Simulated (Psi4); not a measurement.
# M06-2X/6-311+G(d,p) run of SiF4 (SMILES F[Si](F)(F)F)

Aim: the vertical ionisation energy of SiF4 at M06-2X/6-311+G**, from 2 runs. 

Program for the calculation: Psi4 1.11.

2 further runs of the same task are left out: 2 set aside as unsound or not needed.

**Experimental background.**

The values below come from reference works and describe gaseous, tetrahedral SiF₄. The standard enthalpy of formation from the elements is −1615.0 ± 0.8 kJ/mol [1], and a second compilation gives −1614.95 ± 0.85 kJ/mol at 298.15 K [3], which is the same figure before rounding. An older value of −370 kcal/mol at 298.15 K [2] is less negative by some 16 kcal/mol, far outside those uncertainties, and is best set aside. For the Si–F bond length, 155.5 pm [7] stands beside an average of 1.561 ± 0.003 Å [8]. The usual value is close to 1.55 Å, which favours the shorter length and makes the longer one doubtful at the level of its stated uncertainty. The symmetric stretch ν₁ (A₁) is put at 800.8 cm⁻¹ [5] and 800 cm⁻¹ [6], and the antisymmetric stretch ν₃ (F₂) at 1029.6 [5], 1031 [4] and 1031.8 cm⁻¹ [6]. Of the bends, ν₂ (E) is given as 264.2 [5] and 268 cm⁻¹ [6], and ν₄ (F₂) as 388.7 [5], 389.4 [6] and 391 cm⁻¹ [4]. The widest disagreement among these frequencies is thus the 4 cm⁻¹ in ν₂, a mode that is forbidden in the infrared.

Photoelectron spectroscopy of the gas gives a Si 2p binding energy of 111.5 eV [9]. In soft X-ray absorption, Rydberg series converge to limits at 110.8 and 111.4 eV [11]; their separation of 0.6 eV matches the familiar spin–orbit splitting of Si 2p, so that they probably mark the 2p₃/₂ and 2p₁/₂ thresholds. Whether the photoelectron value is read as the 2p₃/₂ line or as the statistically weighted mean of the doublet, it lies about half an electronvolt or more above the corresponding energy from the series limits. It is the better guide to the absolute energy, because a series limit depends on the assignment and extrapolation of the series, whereas the splitting is less affected. The average dipole polarizability of the ground state is 5.45 × 10⁻²⁴ cm³ [10]. This is well above the purely electronic polarizability, roughly 3.3 × 10⁻²⁴ cm³, and the excess probably reflects the vibrational contribution of the strongly polar F₂ modes. A calculation with fixed nuclei omits that contribution and would fall far below the tabulated value.

Sources

[1] a printed reference work, on standard thermodynamic data of inorganic substances
[2] a printed reference work, on heats and free energies of formation of inorganic compounds
[3] a printed reference work, on standard thermochemical values of elements and compounds
[4] a printed reference work, on vibrational frequencies and rotational constants of small molecules
[5] a printed reference work, on vibrational frequencies of tetrahedral halogeno compounds
[6] a printed reference work, on vibrational frequencies of small polyatomic molecules
[7] a printed reference work, on bonding and geometry of period 3 fluorides
[8] a printed reference work, on bond lengths and angles of inorganic molecules
[9] a printed reference work, on core-level binding energies from photoelectron spectroscopy
[10] a printed reference work, on average electric dipole polarizabilities of molecules
[11] a printed reference work, on synchrotron absorption and photoionization spectroscopy of molecules

This is context; the session makes no direct comparison.

## (1) The structure to begin with

The species is SiF4 (5 atoms), meant as a singlet with charge 0. SMILES: `F[Si](F)(F)F`. The coordinates come from a PBE0-D4/def2-TZVP relaxation.

Bond lengths: F1–Si2 1.562 Å, Si2–F3 1.562 Å, Si2–F4 1.562 Å, Si2–F5 1.562 Å. Angles: F1–Si2–F3 109.5°, F1–Si2–F4 109.5°, F1–Si2–F5 109.5°, F3–Si2–F4 109.5°, F3–Si2–F5 109.5°, F4–Si2–F5 109.5°.

## (2) Energy and forces at M06-2X/6-311+G(d,p)

Contents of calc.dat:

```
memory 1.6 GB

molecule system {
  F      0.143200    -0.791930     1.338460
  Si     0.000000     0.000000     0.000000
  F     -1.047100     1.144420     0.181750
  F     -0.477230    -0.967810    -1.129040
  F      1.381130     0.615320    -0.391170
  symmetry c1
  no_reorient
  no_com
}

set puream true
set e_convergence 1e-09
set d_convergence 1e-08
set scf_type pk
set dft_radial_points 99
set dft_spherical_points 590

gradient("m06-2x/6-311+G**")
```

The run is started by

```
psi4 calc.dat calc.out -n 1
```

calc.out:

```text
[...]
  Running in c1 symmetry.
[...]
  Nuclear repulsion =  271.610939525492370
[...]
  Multiplicity = 1
[...]
  Nalpha       = 25
  Nbeta        = 25
[...]
    Number of basis functions: 118
[...]
   @RKS iter   1:  -688.99148768834038   -5.69021e-01   5.51722e-03 DIIS/ADIIS
[...]
   @RKS iter  10:  -689.10781948514864   -2.50111e-12   1.79831e-09 DIIS
[...]
    Orbital Energies [Eh]
    ---------------------
    Doubly Occupied:
       1A    -67.167308     2A    -25.288354     3A    -25.288350
       4A    -25.288339     5A    -25.288322     6A     -5.707789
       7A     -4.021150     8A     -4.021150     9A     -4.021150
      10A     -1.425205    11A     -1.387875    12A     -1.387869
      13A     -1.387866    14A     -0.731121    15A     -0.659117
      16A     -0.659113    17A     -0.659109    18A     -0.605863
      19A     -0.605854    20A     -0.591619    21A     -0.591617
      22A     -0.591611    23A     -0.555735    24A     -0.555732
      25A     -0.555728
[...]
  @RKS Final Energy:  -689.10781948514864
   => Energetics <=
    Nuclear Repulsion Energy =            271.6109395254923697
    One-Electron Energy =               -1498.6098655898322249
    Two-Electron Energy =                 567.9477665443764636
    DFT Exchange-Correlation Energy =     -30.0566599651852471
    Empirical Dispersion Energy =           0.0000000000000000
    VV10 Nonlocal Energy =                  0.0000000000000000
    Total Energy =                       -689.1078194851486387
[...]
 Multipole Moments:
 ------------------------------------------------------------------------------------
     Multipole            Electronic (a.u.)      Nuclear  (a.u.)        Total (a.u.)
 ------------------------------------------------------------------------------------
 L = 1.  Multiply by 2.5417464519 to convert [e a0] to [Debye]
 Dipole X            :         -0.0000172            0.0000000           -0.0000172
 Dipole Y            :          0.0000838           -0.0000000            0.0000838
 Dipole Z            :         -0.0000015           -0.0000000           -0.0000015
 Magnitude           :                                                    0.0000855
[...]
  -Total Gradient:
     Atom            X                  Y                   Z
    ------   -----------------  -----------------  -----------------
       1       -0.001011802156     0.005473462205    -0.009099421656
       2       -0.000004553857     0.000011995132     0.000000406880
       3        0.007220761171    -0.007809385024    -0.001276987121
       4        0.003268056461     0.006692561280     0.007810019690
       5       -0.009405583818    -0.004137482882     0.002671365991
[...]
```

It took 22 s on 1 thread of Intel Xeon 6975P-C (Granite Rapids), shared host; peak memory 0.71 GiB.

## (3) The doublet cation: the energy at UM06-2X/6-311+G(d,p)

Contents of f4si.json:

```json
{
  "schema_name": "qcschema_input",
  "schema_version": 1,
  "molecule": {
    "schema_name": "qcschema_molecule",
    "schema_version": 2,
    "symbols": ["F", "Si", "F", "F", "F"],
    "geometry": [0.27060878, -1.49653081, 2.52932283, 0.0, 0.0, 0.0, -1.97873223, 2.16264037, 0.34345772, -0.901834, -1.82889584, -2.13357638, 2.60995744, 1.16278628, -0.73920417],
    "molecular_charge": 1,
    "molecular_multiplicity": 2,
    "fix_symmetry": "c1",
    "fix_com": true,
    "fix_orientation": true
  },
  "driver": "energy",
  "model": {
    "method": "m06-2x",
    "basis": "6-311+G**"
  },
  "keywords": {
    "reference": "uks",
    "puream": true,
    "e_convergence": 1e-09,
    "d_convergence": 1e-08,
    "scf_type": "pk",
    "dft_radial_points": 99,
    "dft_spherical_points": 590,
    "maxiter": 100,
    "scf_properties": ["DIPOLE", "LOWDIN_CHARGES", "MULLIKEN_CHARGES"]
  }
}
```

The run is started by

```
psi4 --qcschema f4si.json -n 1 --memory 1600MB
```

stdout (excerpt; [...] marks lines left out):

```text
[...]
  Running in c1 symmetry.
[...]
  Nuclear repulsion =  271.610939672797599
[...]
  Multiplicity = 2
[...]
  Nalpha       = 25
  Nbeta        = 24
[...]
    Number of basis functions: 118
[...]
   @UKS iter   1:  -688.44048915560450   -1.80221e-02   3.74848e-03 ADIIS/DIIS
[...]
   @UKS iter  52:  -688.50114588972247    1.08798e-10   9.91702e-09 DIIS
[...]
   @S^2 Observed:                7.637863422E-01
[...]
  @UKS Final Energy:  -688.50114588972247
   => Energetics <=
    Nuclear Repulsion Energy =            271.6109396727975991
    One-Electron Energy =               -1483.5721319931485596
    Two-Electron Energy =                 553.2839905423822984
    DFT Exchange-Correlation Energy =     -29.8239441117536366
    Empirical Dispersion Energy =           0.0000000000000000
    VV10 Nonlocal Energy =                  0.0000000000000000
    Total Energy =                       -688.5011458897224657
[...]
 Multipole Moments:
 ------------------------------------------------------------------------------------
     Multipole            Electronic (a.u.)      Nuclear  (a.u.)        Total (a.u.)
 ------------------------------------------------------------------------------------
 L = 1.  Multiply by 2.5417464519 to convert [e a0] to [Debye]
 Dipole X            :          0.1024609           -0.0000001            0.1024608
 Dipole Y            :          0.5400724           -0.0000000            0.5400724
 Dipole Z            :         -0.0637520           -0.0000000           -0.0637520
 Magnitude           :                                                    0.5533902
[...]
  Mulliken Charges: (a.u.)
   Center  Symbol    Alpha    Beta     Spin     Total
       1     F     4.67567  4.51370  0.16197 -0.18937
       2    SI     6.18825  6.34215 -0.15390  1.46960
       3     F     4.73026  4.31507  0.41519 -0.04532
       4     F     4.67559  4.51395  0.16164 -0.18954
       5     F     4.73023  4.31514  0.41510 -0.04537
   Total alpha = 25.00000, Total beta = 24.00000, Total charge =  1.00000
  Lowdin Charges: (a.u.)
   Center  Symbol    Alpha    Beta     Spin     Total
       1     F     4.64281  4.49327  0.14954 -0.13609
[...]
```

The result, in JSON:

```text
{
 "driver": "energy",
 "model": {
  "method": "m06-2x",
  "basis": "6-311+G**"
 },
 "success": true,
 "return_result": -688.5011458897225,
 "properties": {
  "calcinfo_nbasis": 118,
  "calcinfo_nmo": 118,
  "calcinfo_nalpha": 25,
  "calcinfo_nbeta": 24,
  "calcinfo_natom": 5,
  "nuclear_repulsion_energy": 271.6109396727976,
  "return_energy": -688.5011458897225,
  "scf_one_electron_energy": -1483.5721319931486,
  "scf_two_electron_energy": 553.2839905423823,
  "scf_xc_energy": -29.823944111753637,
  "scf_dipole_moment": [0.10246080064144247, 0.5400724038859374, -0.06375196503723002],
  "scf_total_energy": -688.5011458897225,
  "scf_iterations": 52
 }
}
```

Run time: 1.7 min. Hardware: 1 thread of Intel Xeon 6975P-C (Granite Rapids), shared host; peak memory 0.71 GiB.

## (4) Outcome

Level: M06-2X/6-311+G**.

| quantity | value |
| --- | --- |
| singlet SiF4: total energy | -689.10782 Eh |
| singlet SiF4: dipole moment | 0.00 D |
| singlet SiF4: HOMO energy | -15.12 eV |
| singlet SiF4: LUMO energy | -0.26 eV |
| singlet SiF4: HOMO–LUMO gap | 14.86 eV |
| singlet SiF4: largest force on an atom | 0.555 eV/Å |
| doublet cation: total energy | -688.50115 Eh |
| doublet cation: HOMO energy (highest over α and β) | -21.55 eV |
| doublet cation: LUMO energy (lowest over α and β) | -18.02 eV |
| doublet cation: ⟨S²⟩ | 0.764 |
| vertical ionisation energy (to the doublet cation) | 16.508 eV |

What this shows: Removing an electron at fixed nuclei costs 16.51 eV (1593 kJ/mol). The largest force (singlet SiF4) is 0.55 eV/Å: the shape isn't a stationary point for this species at this level. The negative HOMO energy of the first species, 15.12 eV, lies 1.39 eV below that difference. Mulliken charges (doublet cation) run from -0.19 on F4 to +1.47 on Si2; in a basis this large or diffuse they mean little.
